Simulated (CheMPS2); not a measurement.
# NClO (SMILES O=NCl) at DMRG/ANO-RCC-MB

Aim: the vertical ionisation energy of NClO at DMRG/ANO-RCC-MB, from 2 runs. 

The results are computed with CheMPS2 1.8.12.

2 further runs of the same task are left out: 1 that didn't finish, 1 set aside as unsound or not needed.

**Experimental background.**

Nitrosyl chloride is a bent triatomic molecule in which nitrogen is the central atom, bonded to oxygen and to chlorine. The properties below refer to the gas and are compiled values from reference works.

The Cl–N–O angle is 113.3° in the r0 structure, which is an effective geometry for the ground vibrational level [6]. The rotational constants of that level are A0 = 2.849 cm⁻¹, B0 = 0.191 cm⁻¹ and C0 = 0.179 cm⁻¹ [6]. Since B0 and C0 differ by only 0.012 cm⁻¹ while A0 is some fifteen times larger, the molecule is a near-prolate asymmetric top. Its total dipole moment is 1.9 D [5], and its first ionisation energy is 10.87 ± 0.01 eV [4].

The enthalpy of formation of the gas from the elements is 51.71 kJ/mol at 298.15 K [1]; a second work lists the standard value as 51.7 kJ/mol [3]. For the ideal gas at 0 K it is 12.83 ± 0.2 kcal/mol [2], or about 54 kJ/mol. The difference of about 2 kJ/mol between the two temperatures is in line with the heat contents involved, as the elements together take up slightly more heat on warming than the compound does. Zero-point motion makes the 0 K enthalpy higher, by roughly 0.7 kcal/mol, than the static energy difference between the molecule and its elements.

Sources

[1] a printed reference work, on standard thermodynamic data of inorganic substances
[2] a printed reference work, on enthalpies of formation of small gas molecules
[3] a printed reference work, on standard thermodynamic properties of inorganic substances
[4] a printed reference work, on gas-phase ionization energies and ion thermochemistry of chlorine compounds
[5] a printed reference work, on dielectric and surface properties of inorganic substances
[6] a printed reference work, on rotational constants and geometry of small molecules

This is context; the session makes no direct comparison.

### Step 1. The system as given

The species is NClO (3 atoms), meant as a singlet with charge 0. SMILES: `O=NCl`. The shape is that of a GFN2-xTB optimisation.

Bond lengths: O1–N2 1.163 Å, N2–Cl3 1.793 Å. Angles: O1–N2–Cl3 115.6°.

### Step 2. A single-point energy at DMRG/ANO-RCC-MB

Input file prepare.py:

```python
import numpy as np
from pyscf import ao2mo, cc, dft, gto, lo, mcscf, mp, scf
from pyscf.tools import fcidump

geom = """
O      1.88112787    -0.61612631     0.96876810
N      0.01107380    -1.04197609    -0.10595694
Cl    -1.89220167     1.65812129    -0.86281115
"""
mol = gto.M(
    atom=geom,
    basis="ano-rcc-mb",
    unit="bohr",
    charge=0,
    spin=0,
    verbose=4,
    max_memory=2000,
)
print("basis functions: %d" % (mol.nao))
mf = scf.RHF(mol)
mf.conv_tol = 1e-10
mf.max_cycle = 200
mf.kernel()
if not mf.converged:
    mf = mf.newton().run(mf.mo_coeff, mf.mo_occ)
print("reference energy: %.10f" % (mf.e_tot))
# single-reference ladder for comparison
ref = mf
pt = mp.MP2(ref, frozen=7).run()
mycc = cc.CCSD(ref, frozen=7)
mycc.max_cycle = 150
mycc.kernel()
print("MP2 total energy: %.10f" % (pt.e_tot))
if mycc.converged:
    print("E(CCSD): %.10f" % (mycc.e_tot))
    print(f"E(CCSD(T)): {mycc.e_tot + mycc.ccsd_t():.10f}")
    print("T1 diagnostic: %.4f" % (mycc.get_t1_diagnostic()))
# a few density functionals on the same geometry and basis
ks = dft.RKS(mol, xc="blyp").set(conv_tol=1e-9, verbose=3).run()
if ks.converged:
    print("E(BLYP): %.8f" % (ks.e_tot))
ks = dft.RKS(mol, xc="lda,vwn5").set(conv_tol=1e-9, verbose=3).run()
if ks.converged:
    print(f"E(SVWN5): {ks.e_tot:.8f}")
ks = dft.RKS(mol, xc="revpbe").set(conv_tol=1e-9, verbose=3).run()
if ks.converged:
    print(f"E(revPBE): {ks.e_tot:.8f}")
# split localisation
mo = mf.mo_coeff.copy()
for a, b in ((7, 16), (16, 19)):
    if b - a > 1:
        mo[:, a:b] = lo.Boys(mol, mo[:, a:b]).kernel()
mf.mo_coeff = mo
# write the integrals of the correlated orbitals
cas = mcscf.CASCI(mf, 12, 18)
h1, ecore = cas.get_h1eff()
fcidump.from_integrals("FCIDUMP", h1, cas.get_h2eff(), 12, 18, nuc=ecore, ms=0)
# exact diagonalisation in the same space
ci = mcscf.CASCI(mf, 12, (9, 9))
ci.fix_spin_(ss=0)
ci.fcisolver.conv_tol = 1e-10
ci.fcisolver.max_cycle = 200
ci.kernel()
print("FCI energy: %.10f" % (ci.e_tot))
```

Input file chemps2.input:

```
FCIDUMP = FCIDUMP
GROUP = 0
MULTIPLICITY = 1
NELECTRONS = 18
IRREP = 0
EXCITATION = 0
SWEEP_STATES = 75, 100, 100
SWEEP_ENERGY_CONV = 1e-04, 1e-04, 1e-06
SWEEP_MAX_SWEEPS = 2, 4, 6
SWEEP_NOISE_PREFAC = 0.05, 0.005, 0.0
SWEEP_DVDSON_RTOL = 3e-05, 3e-05, 3e-06
NOCC = 0
NACT = 12
NVIR = 0
MOLCAS_FIEDLER = TRUE
PRINT_CORR = TRUE
TMP_FOLDER = .
```

The run is started by

```sh
$ python prepare.py && chemps2 --file=chemps2.input
```

Output:

```text
$ python prepare.py

[INPUT] verbose = 4
[INPUT] num. atoms = 3
[INPUT] num. electrons = 32
[INPUT] charge = 0
[INPUT] spin (= nelec alpha-beta = 2S) = 0
[INPUT] symmetry False subgroup None
[INPUT] Mole.unit = bohr
[INPUT] Symbol           X                Y                Z      unit          X                Y                Z       unit  Magmom
[INPUT]  1 O      0.995449999630  -0.326040002300   0.512650001186 AA    1.881127870000  -0.616126310000   0.968768100000 Bohr   0.0
[INPUT]  2 N      0.005860002598  -0.551390001152  -0.056069997987 AA    0.011073800000  -1.041976090000  -0.105956940000 Bohr   0.0
[INPUT]  3 Cl    -1.001310002229   0.877439999609  -0.456579997908 AA   -1.892201670000   1.658121290000  -0.862811150000 Bohr   0.0

nuclear repulsion = 89.0885640944035
number of shells = 6
number of NR pGTOs = 135
number of NR cGTOs = 19
basis = ano-rcc-mb
ecp = {}
CPU time:         0.79
basis functions: 19

******** <class 'pyscf.scf.hf.RHF'> ********
method = RHF
initial guess = minao
damping factor = 0
level_shift factor = 0
DIIS = <class 'pyscf.scf.diis.CDIIS'>
diis_start_cycle = 1
diis_space = 8
diis_damp = 0
SCF conv_tol = 1e-10
SCF conv_tol_grad = None
SCF max_cycles = 200
direct_scf = True
direct_scf_tol = 1e-13
chkfile to save SCF result = tmpxm2l8per
max_memory 2000 MB (current use 121 MB)
Set gradient conv threshold to 1e-05
[... 50 lines left out ...]
Init t2, MP2 energy = -588.25621018784  E_corr(MP2) -0.132449819371073
[... 32 lines left out ...]
converged SCF energy = -589.550576871312
[... 88 lines left out ...]
sorting_mo_energy = False
[... 77 lines left out ...]
***     Minimum energy           = -588.282144641309
[... 26 lines left out ...]
***     Maximum discarded weight = 3.11399689565004e-06
[... 13 lines left out ...]
***     Minimum energy           = -588.283552873174
[... 14 lines left out ...]
***     Minimum energy           = -588.283556256328
[... 7 lines left out ...]
***     Maximum discarded weight = 1.87113536233306e-07
[... 14 lines left out ...]
***     Maximum discarded weight = 1.89069632872927e-07
[... 14 lines left out ...]
***     Maximum discarded weight during the last sweep     = 1.8908233602256e-07
[... 78 lines left out ...]
Singlet diradical correlation function = < d_i,up d_j,down > + < d_i,down d_j,up > - < d_i,up > * < d_j,down > - < d_i,down > * < d_j,up >
Hamiltonian index order is used!

   Columns 1 to 8

   -0.000376    0.000689    0.001629    0.003175    0.000686    0.013678    0.000044    0.000308
    0.000689   -0.000283    0.001182    0.001447    0.004373    0.000689    0.001334    0.004265
    0.001629    0.001182   -0.000087    0.000697    0.000441    0.001629    0.000067    0.000433
[... 8 lines of this table left out ...]
    0.005729    0.002655    0.002584    0.003167    0.002925    0.018239    0.000430    0.004957

   Columns 9 to 12

    0.000207    0.018239    0.002835    0.005729
    0.004265    0.002655    0.010327    0.002655
    0.000432    0.002584    0.008309    0.002584
[... 8 lines of this table left out ...]
    0.006640    0.016225    0.009964   -0.000921

--------------------------------------------------------
Two-orbital mutual information = 0.5 * ( s1(i) + s1(j) - s2(i,j) ) * ( 1 - delta(i,j) )
Hamiltonian index order is used!

   Columns 1 to 8

    0           0.000504    0.003242    0.005332    0.002831    0.038192    0.000030    0.000624
    0.000504    0           0.002753    0.003731    0.014822    0.000514    0.005335    0.012035
    0.003242    0.002753    0           0.001428    0.001734    0.003295    0.000268    0.000631
[... 8 lines of this table left out ...]
    0.023794    0.004376    0.006629    0.008402    0.013257    0.087234    0.000550    0.010081

   Columns 9 to 12

    0.000398    0.087120    0.005610    0.023794
    0.011035    0.004366    0.116135    0.004376
    0.000692    0.006587    0.023843    0.006629
[... 8 lines of this table left out ...]
    0.014249    0.042834    0.017001    0

--------------------------------------------------------
```

Wall time 18 s (1 thread of Arm Neoverse V1, shared host); peak memory 0.18 GiB.

### Step 3. The doublet cation: a single-point energy at DMRG/ANO-RCC-MB

Input file integrals.py:

```python
from pyscf import ao2mo, cc, dft, gto, mcscf, mp, scf
from pyscf.tools import fcidump

mol = gto.M(atom="mol.xyz", basis="ano-rcc-mb", charge=1, spin=1, verbose=4, max_memory=2000)
print("nao                      = %d" % (mol.nao))
mf = scf.ROHF(mol)
mf.conv_tol = 1e-10
mf.max_cycle = 200
mf.kernel()
if not mf.converged:
    mf = mf.newton().run(mf.mo_coeff, mf.mo_occ)
print(f"SCF energy               = {mf.e_tot:.10f}")
# single-reference ladder for comparison
ref = scf.UHF(mol).run(mf.make_rdm1(), conv_tol=1e-10)
pt = mp.MP2(ref, frozen=7).run()
mycc = cc.CCSD(ref, frozen=7)
mycc.max_cycle = 150
mycc.kernel()
print("MP2 total energy         = %.10f" % (pt.e_tot))
if mycc.converged:
    print(f"E(CCSD)                  = {mycc.e_tot:.10f}")
    print("CCSD(T) total energy     = %.10f" % (mycc.e_tot + mycc.ccsd_t()))
# a few density functionals on the same geometry and basis
ks = dft.UKS(mol, xc="blyp").set(conv_tol=1e-9, verbose=3).run(mf.make_rdm1())
if ks.converged:
    print(f"E(BLYP)                  = {ks.e_tot:.8f}")
ks = dft.UKS(mol, xc="lda,vwn5").set(conv_tol=1e-9, verbose=3).run(mf.make_rdm1())
if ks.converged:
    print(f"E(SVWN5)                 = {ks.e_tot:.8f}")
ks = dft.UKS(mol, xc="revpbe").set(conv_tol=1e-9, verbose=3).run(mf.make_rdm1())
if ks.converged:
    print(f"E(revPBE)                = {ks.e_tot:.8f}")
# CCSD natural orbitals
occ_no, mo = mcscf.addons.make_natural_orbitals(cc.CCSD(mf.to_uhf(), frozen=7).run())
mf.mo_coeff = mo
# FCIDUMP for the DMRG program
cas = mcscf.CASCI(mf, 12, 17)
h1, ecore = cas.get_h1eff()
fcidump.from_integrals("FCIDUMP", h1, cas.get_h2eff(), 12, 17, nuc=ecore, ms=1)
# FCI check
ci = mcscf.CASCI(mf, 12, (9, 8))
ci.fix_spin_(ss=0.75)
ci.fcisolver.conv_tol = 1e-10
ci.fcisolver.max_cycle = 200
ci.kernel()
print("exact diagonalisation    = %.10f" % (ci.e_tot))
```

Input file dmrg.input:

```
FCIDUMP = FCIDUMP
GROUP = 0
MULTIPLICITY = 2
NELECTRONS = 17
IRREP = 0
EXCITATION = 0
SWEEP_STATES = 25, 50, 100, 100
SWEEP_ENERGY_CONV = 1e-04, 1e-04, 1e-04, 1e-06
SWEEP_MAX_SWEEPS = 2, 2, 3, 6
SWEEP_NOISE_PREFAC = 0.05, 0.05, 0.005, 0.0
SWEEP_DVDSON_RTOL = 3e-04, 3e-04, 3e-04, 3e-05
NOCC = 0
NACT = 12
NVIR = 0
MOLCAS_FIEDLER = FALSE
PRINT_CORR = TRUE
TMP_FOLDER = .
```

The run is started by

```sh
$ python integrals.py && chemps2 --file=dmrg.input
```

Output:

```text
$ python integrals.py

[INPUT] verbose = 4
[INPUT] num. atoms = 3
[INPUT] num. electrons = 31
[INPUT] charge = 1
[INPUT] spin (= nelec alpha-beta = 2S) = 1
[INPUT] symmetry False subgroup None
[INPUT] Mole.unit = angstrom
[INPUT] Symbol           X                Y                Z      unit          X                Y                Z       unit  Magmom
[INPUT]  1 O      0.995450000000  -0.326040000000   0.512650000000 AA    1.881127870698  -0.616126305653   0.968768097758 Bohr   0.0
[INPUT]  2 N      0.005860000000  -0.551390000000  -0.056070000000 AA    0.011073795090  -1.041976087824  -0.105956943804 Bohr   0.0
[INPUT]  3 Cl    -1.001310000000   0.877440000000  -0.456580000000 AA   -1.892201665788   1.658121290738  -0.862811153954 Bohr   0.0

nuclear repulsion = 89.0885641129567
number of shells = 6
number of NR pGTOs = 135
number of NR cGTOs = 19
basis = ano-rcc-mb
ecp = {}
CPU time:         0.80
nao                      = 19

******** <class 'pyscf.scf.rohf.ROHF'> ********
method = ROHF
initial guess = minao
damping factor = 0
level_shift factor = 0
DIIS = <class 'pyscf.scf.diis.CDIIS'>
diis_start_cycle = 1
diis_space = 8
diis_damp = 0
SCF conv_tol = 1e-10
SCF conv_tol_grad = None
SCF max_cycles = 200
direct_scf = True
direct_scf_tol = 1e-13
chkfile to save SCF result = tmp4dx3zvjv
max_memory 2000 MB (current use 121 MB)
num. doubly occ = 15  num. singly occ = 1
[... 179 lines left out ...]
Init t2, MP2 energy = -0.138055620013921
[... 62 lines left out ...]
converged SCF energy = -588.980553819424  <S^2> = 0.75457712  2S+1 = 2.0045719
[... 144 lines left out ...]
***     Maximum discarded weight = 0
[... 40 lines left out ...]
***     Maximum discarded weight = 0.0021316024928282
[... 28 lines left out ...]
***     Minimum energy           = -587.851494263704
[... 22 lines left out ...]
***     Maximum discarded weight = 1.76161289760846e-05
[... 21 lines left out ...]
***     Maximum discarded weight = 0.000128872967724288
[... 28 lines left out ...]
***     Minimum energy           = -587.856758265495
[... 21 lines left out ...]
***     Minimum energy           = -587.856784998169
[... 22 lines left out ...]
***     Minimum energy           = -587.856790227611
[... 21 lines left out ...]
***     Minimum energy           = -587.856800334163
[... 23 lines left out ...]
***     Maximum discarded weight during the last sweep     = 0.000132293643403446
[... 78 lines left out ...]
Singlet diradical correlation function = < d_i,up d_j,down > + < d_i,down d_j,up > - < d_i,up > * < d_j,down > - < d_i,down > * < d_j,up >
Hamiltonian index order is used!

   Columns 1 to 8

   -0.000001    0.000681    0.000052    0.000115    0.000137    0.000077    0.000102    0.000145
    0.000681   -0.000003    0.000064    0.000046    0.000552    0.000143    0.000251    0.000185
    0.000052    0.000064   -0.000157    0.001516    0.000179    0.000312    0.000920    0.000220
[... 8 lines of this table left out ...]
    0.000144    0.000199    0.000586    0.000126    0.006035    0.007487    0.004966    0.003615

   Columns 9 to 12

   -0.000216    0.000187    0.000342    0.000144
   -0.000346    0.000183    0.000412    0.000199
    0.000576    0.001231    0.005078    0.000586
[... 8 lines of this table left out ...]
   -0.002696    0.005936    0.002839   -0.000219

--------------------------------------------------------
Two-orbital mutual information = 0.5 * ( s1(i) + s1(j) - s2(i,j) ) * ( 1 - delta(i,j) )
Hamiltonian index order is used!

   Columns 1 to 8

    0           0.002442    0.000284    0.000334    0.000492    0.000180    0.000551    0.000235
    0.002442    0           0.000157    0.000242    0.001669    0.000512    0.000633    0.000862
    0.000284    0.000157    0           0.002040    0.000393    0.000470    0.002840    0.000069
[... 8 lines of this table left out ...]
    0.000566    0.001511    0.000476    0.000033    0.020097    0.021245    0.010051    0.011227

   Columns 9 to 12

    0.000553    0.000605    0.002861    0.000566
    0.000922    0.002219    0.001560    0.001511
    0.016648    0.001358    0.020340    0.000476
[... 8 lines of this table left out ...]
    0.004464    0.009556    0.002794    0

--------------------------------------------------------
```

Wall time 46 s (1 thread of Arm Neoverse V1, shared host); peak memory 0.18 GiB.

### Step 4. Results

At DMRG/ANO-RCC-MB, 7 core orbitals frozen:

| quantity | value |
| --- | --- |
| run 1, DMRG/ANO-RCC-MB: total energy | -588.28356 Eh |
| run 1, DMRG/ANO-RCC-MB: T1 diagnostic of the CCSD step | 0.020 |
| doublet cation: total energy | -587.85680 Eh |
| vertical ionisation energy (to the doublet cation) | 11.613 eV |

**Reading.** Removing an electron at fixed nuclei costs 11.61 eV (1120 kJ/mol). In a minimal basis such a difference can be off by several eV, whatever the method. The basis (run 1, DMRG/ANO-RCC-MB) was made for a relativistic Hamiltonian, but the run is non-relativistic. The basis (doublet cation) was made for a relativistic Hamiltonian, but the run is non-relativistic.
